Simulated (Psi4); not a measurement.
**Cl2 (SMILES ClCl): B3LYP/6-311+G(d,p) (sweep point 7)**

Aim: the vertical electron affinity of Cl2 at B3LYP/6-311+G** (sweep point 7), from 2 runs. 

The calculation is run with Psi4 1.11.

**Experimental background.**

Molecular chlorine, $\mathrm{Cl_2}$: measured properties

Chlorine is a diatomic gas under ordinary conditions. The values below are compiled ones from reference works and describe the gaseous molecule.

Spectroscopy gives an equilibrium bond length of $0.1989\ \mathrm{nm}$ [7]. Another compilation has $1.99\ \text{Å}$ [2], and an old value from band spectra is $1.98\ \text{Å}$ [8]. The harmonic constant of the stretching vibration is listed as $559.7\ \mathrm{cm^{-1}}$ [2]. An older spectroscopic value of $564.9\ \mathrm{cm^{-1}}$ [7] is doubtful, since it lies above the usual harmonic constant of about $560\ \mathrm{cm^{-1}}$, and the observed fundamental is lower still.

The spectroscopic dissociation energy $D_0$ is $2.481\ \mathrm{eV}$ [7]. The bond dissociation energy at $298\ \mathrm{K}$, from thermochemical data, is $58.2\ \mathrm{kcal/mol}$ [5], or about $2.5\ \mathrm{eV}$; the same figure is also tabulated simply as the bond energy [6]. The value at $298\ \mathrm{K}$ is expected to exceed $D_0$ by about $0.04\ \mathrm{eV}$, because it includes the thermal enthalpy of the atoms and the molecule. A static calculation without spin-orbit coupling should give a well deeper than $D_0$ by roughly $0.1\ \mathrm{eV}$, about one third of it from zero-point energy and the rest from the spin-orbit lowering of the two free atoms.

The first ionization energy is given as $11.48 \pm 0.01\ \mathrm{eV}$ [1] and as $11.50\ \mathrm{eV}$ [2]. For the electron affinity there are two older values, $2.44\ \mathrm{eV}$ [13] and $2.5\ \mathrm{eV}$ [12]. Both are close to the accepted adiabatic affinity of about $2.4\ \mathrm{eV}$; the vertical affinity is much smaller, as the bond lengthens considerably in the anion.

The mean polarizability volume is $4.50\ \text{Å}^3$ from molar refraction [11]. Other compiled values are $4.6 \times 10^{-30}\ \mathrm{m^3}$ [10] and an older $46.1 \times 10^{-25}\ \mathrm{cm^3}$ [9], which agree with each other at about $4.6\ \text{Å}^3$.

The molar heat capacity of the gas at constant pressure is $34.13\ \mathrm{J\,K^{-1}\,mol^{-1}}$ at $288.15\ \mathrm{K}$ and $1\ \mathrm{atm}$ [4]. At constant volume it is $6.01\ \mathrm{cal\,K^{-1}\,mol^{-1}}$ at room temperature [3], slightly below the usual value of roughly $6.1$ in the same unit.

Sources

[1] a printed reference work, on ionization potentials of molecular species
[2] a printed reference work, on atomic polarizabilities and spectroscopic constants of diatomic molecules
[3] a printed reference work, on kinetic theory and specific heats of gases
[4] a printed reference work, on heat capacities of gases and energy equipartition
[5] a printed reference work, on bond dissociation energies of gaseous molecules
[6] a printed reference work, on lone pairs, electronegativity and diatomic bond energies
[7] a printed reference work, on molecular spectroscopy data for small molecules
[8] a printed reference work, on interatomic potentials and constants of diatomic molecules
[9] a printed reference work, on high-pressure gas chromatography with supercritical mobile phases
[10] a printed reference work, on induced dipole interactions and molecular polarizabilities
[11] a printed reference work, on dipole moments and polarizabilities of small molecules
[12] a printed reference work, on ionization and excitation processes in gas plasmas
[13] a printed reference work, on molecular dipole moments, polarizabilities and electron affinities

This is context; the session makes no direct comparison.

### 1 The molecule

Cl2 has 2 atoms, charge 0, and is taken as a singlet. SMILES: `ClCl`. The shape is that of a GFN2-xTB optimisation.

Bond lengths: Cl1–Cl2 2.016 Å.

### 2 A single-point energy at B3LYP/6-311+G(d,p) (sweep point 7)

run.py

```python
import psi4

psi4.set_memory('1600 MB')
psi4.set_num_threads(1)
psi4.core.set_output_file('cl2.out', False)

molecule = psi4.geometry("""
0 1
Cl     0.859850    -0.286310     0.440860
Cl    -0.859850     0.286310    -0.440860
symmetry c1
""")

psi4.set_options({
    'basis': '6-311+G**',
    'puream': True,
    'scf_type': 'pk',
    'dft_radial_points': 99,
    'dft_spherical_points': 590,
})

e_tot, wfn = psi4.energy("b3lyp", return_wfn=True)
print(f'total energy {e_tot:.8f} hartree = {e_tot * 27.211386:.5f} eV')
for k, v in sorted(psi4.core.scalar_variables().items()):
    print(f'{k:45s} {v:18.10f}')
```

Launch:

```
$ python run.py
```

cl2.out:

```text
[...]
  Running in c1 symmetry.
[...]
  Nuclear repulsion =   75.873834115185900
[...]
  Multiplicity = 1
[...]
  Nalpha       = 17
  Nbeta        = 17
[...]
    Number of basis functions: 60
[...]
   @RKS iter   1:  -920.39331083560694   -5.66081e-02   3.90851e-03 DIIS/ADIIS
[...]
   @RKS iter   6:  -920.40912432213247   -3.10039e-08   1.23652e-07 DIIS
[...]
    Orbital Energies [Eh]
    ---------------------
    Doubly Occupied:
       1A   -101.612440     2A   -101.612440     3A     -9.523785
       4A     -9.523784     5A     -7.292487     6A     -7.292359
       7A     -7.276647     8A     -7.276647     9A     -7.276640
      10A     -7.276640    11A     -0.944290    12A     -0.779542
      13A     -0.481487    14A     -0.414540    15A     -0.414540
      16A     -0.316616    17A     -0.316616
[...]
  @RKS Final Energy:  -920.40912432213247
   => Energetics <=
    Nuclear Repulsion Energy =             75.8738341151859004
    One-Electron Energy =               -1420.9989946869386586
    Two-Electron Energy =                 470.1788330360746500
    DFT Exchange-Correlation Energy =     -45.4627967864543407
    Empirical Dispersion Energy =           0.0000000000000000
    VV10 Nonlocal Energy =                  0.0000000000000000
    Total Energy =                       -920.4091243221324703
[...]
 Multipole Moments:
 ------------------------------------------------------------------------------------
     Multipole            Electronic (a.u.)      Nuclear  (a.u.)        Total (a.u.)
 ------------------------------------------------------------------------------------
 L = 1.  Multiply by 2.5417464519 to convert [e a0] to [Debye]
 Dipole X            :          0.0000000            0.0000000            0.0000000
 Dipole Y            :         -0.0000000            0.0000000           -0.0000000
 Dipole Z            :         -0.0000000            0.0000000           -0.0000000
 Magnitude           :                                                    0.0000000
[...]
```

The script printed:

```text
total energy -920.40912432 hartree = -25045.60796 eV
CURRENT ENERGY                                   -920.4091243221
CURRENT REFERENCE ENERGY                         -920.4091243221
DD SOLVATION ENERGY                                 0.0000000000
DFT FUNCTIONAL TOTAL ENERGY                      -920.4091243221
DFT TOTAL ENERGY                                 -920.4091243221
DFT VV10 ENERGY                                     0.0000000000
DFT XC ENERGY                                     -45.4627967865
GRID ELECTRONS ALPHA                               16.9999998538
GRID ELECTRONS BETA                                16.9999998538
GRID ELECTRONS TOTAL                               33.9999997076
NUCLEAR REPULSION ENERGY                           75.8738341152
ONE-ELECTRON ENERGY                             -1420.9989946869
PCM POLARIZATION ENERGY                             0.0000000000
PE ENERGY                                           0.0000000000
SCF ITERATION ENERGY                             -920.4091243221
SCF ITERATIONS                                      6.0000000000
SCF TOTAL ENERGY                                 -920.4091243221
TWO-ELECTRON ENERGY                               470.1788330361
XC GRID RADIAL POINTS                              99.0000000000
XC GRID SPHERICAL POINTS                          590.0000000000
XC GRID TOTAL POINTS                           112110.0000000000
```

It took 4.5 s on 1 thread of AMD EPYC 7R43 (Zen 3), shared host; peak memory 0.36 GiB.

### 3 The doublet anion, same level

run.py

```python
import psi4

psi4.set_memory('1600 MB')
psi4.set_num_threads(1)
psi4.core.set_output_file('psi4.out', False)

geom = psi4.geometry("""
-1 2
Cl     0.859850    -0.286310     0.440860
Cl    -0.859850     0.286310    -0.440860
units angstrom
symmetry c1
""")

psi4.set_options({
    'basis': '6-311+G**',
    'reference': 'uks',
    'puream': True,
    'scf_type': 'pk',
    'dft_radial_points': 99,
    'dft_spherical_points': 590,
    'maxiter': 150,
})

e_tot, wfn = psi4.energy('b3lyp', molecule=geom, return_wfn=True)
print('E =', round(e_tot, 9))
```

Launch:

```
$ python run.py
```

psi4.out:

```text
[...]
  Running in c1 symmetry.
[...]
  Nuclear repulsion =   75.873834115185900
[...]
  Multiplicity = 2
[...]
  Nalpha       = 18
  Nbeta        = 17
[...]
    Number of basis functions: 60
[...]
   @UKS iter   1:  -920.35382441747936   -1.71217e-02   7.34849e-03 ADIIS/DIIS
[...]
   @UKS iter   7:  -920.45205032897377   -2.24215e-08   6.00717e-07 DIIS
[...]
   @S^2 Observed:                7.515130343E-01
[...]
    Orbital Energies [Eh]
    ---------------------
    Alpha Occupied:
       1A   -101.312720     2A   -101.312720     3A     -9.228833
       4A     -9.228810     5A     -6.995583     6A     -6.995462
       7A     -6.983133     8A     -6.983133     9A     -6.983133
      10A     -6.983133    11A     -0.674903    12A     -0.518828
      13A     -0.227041    14A     -0.157448    15A     -0.157448
      16A     -0.059799    17A     -0.059799    18A      0.047682
    Alpha Virtual:
      19A      0.184227    20A      0.195561    21A      0.214602
      22A      0.214602    23A      0.239451    24A      0.241157
      25A      0.241157    26A      0.324198    27A      0.593116
[...]
  @UKS Final Energy:  -920.45205032897377
   => Energetics <=
    Nuclear Repulsion Energy =             75.8738341151859004
    One-Electron Energy =               -1430.6623597974448785
    Two-Electron Energy =                 480.0450007224479236
    DFT Exchange-Correlation Energy =     -45.7085253691626860
    Empirical Dispersion Energy =           0.0000000000000000
    VV10 Nonlocal Energy =                  0.0000000000000000
    Total Energy =                       -920.4520503289737690
[...]
 Multipole Moments:
 ------------------------------------------------------------------------------------
     Multipole            Electronic (a.u.)      Nuclear  (a.u.)        Total (a.u.)
 ------------------------------------------------------------------------------------
 L = 1.  Multiply by 2.5417464519 to convert [e a0] to [Debye]
 Dipole X            :          0.0000000            0.0000000            0.0000000
 Dipole Y            :         -0.0000000            0.0000000           -0.0000000
 Dipole Z            :          0.0000000            0.0000000            0.0000000
 Magnitude           :                                                    0.0000000
[...]
```

Standard output:

```text
E = -920.452050329
```

Wall time 5.7 s (1 thread of AMD EPYC 7R43 (Zen 3), shared host); peak memory 0.37 GiB.

### 4 Summary of results

At B3LYP/6-311+G** (sweep point 7):

| quantity | value |
| --- | --- |
| singlet Cl2: total energy | -920.40912 Eh |
| singlet Cl2: dipole moment | 0.00 D |
| singlet Cl2: HOMO energy | -8.62 eV |
| singlet Cl2: LUMO energy | -3.79 eV |
| singlet Cl2: HOMO–LUMO gap | 4.83 eV |
| doublet anion: total energy | -920.45205 Eh |
| doublet anion: HOMO energy (highest over α and β) | 1.30 eV |
| doublet anion: LUMO energy (lowest over α and β) | 3.59 eV |
| doublet anion: ⟨S²⟩ | 0.752 |
| vertical electron affinity (to the doublet anion) | 1.168 eV |

In words: At fixed nuclei the extra electron is bound by 1.17 eV (27 kcal/mol). The HOMO (doublet anion) lies at positive energy, 1.30 eV; only total energies tell whether the electron is bound.
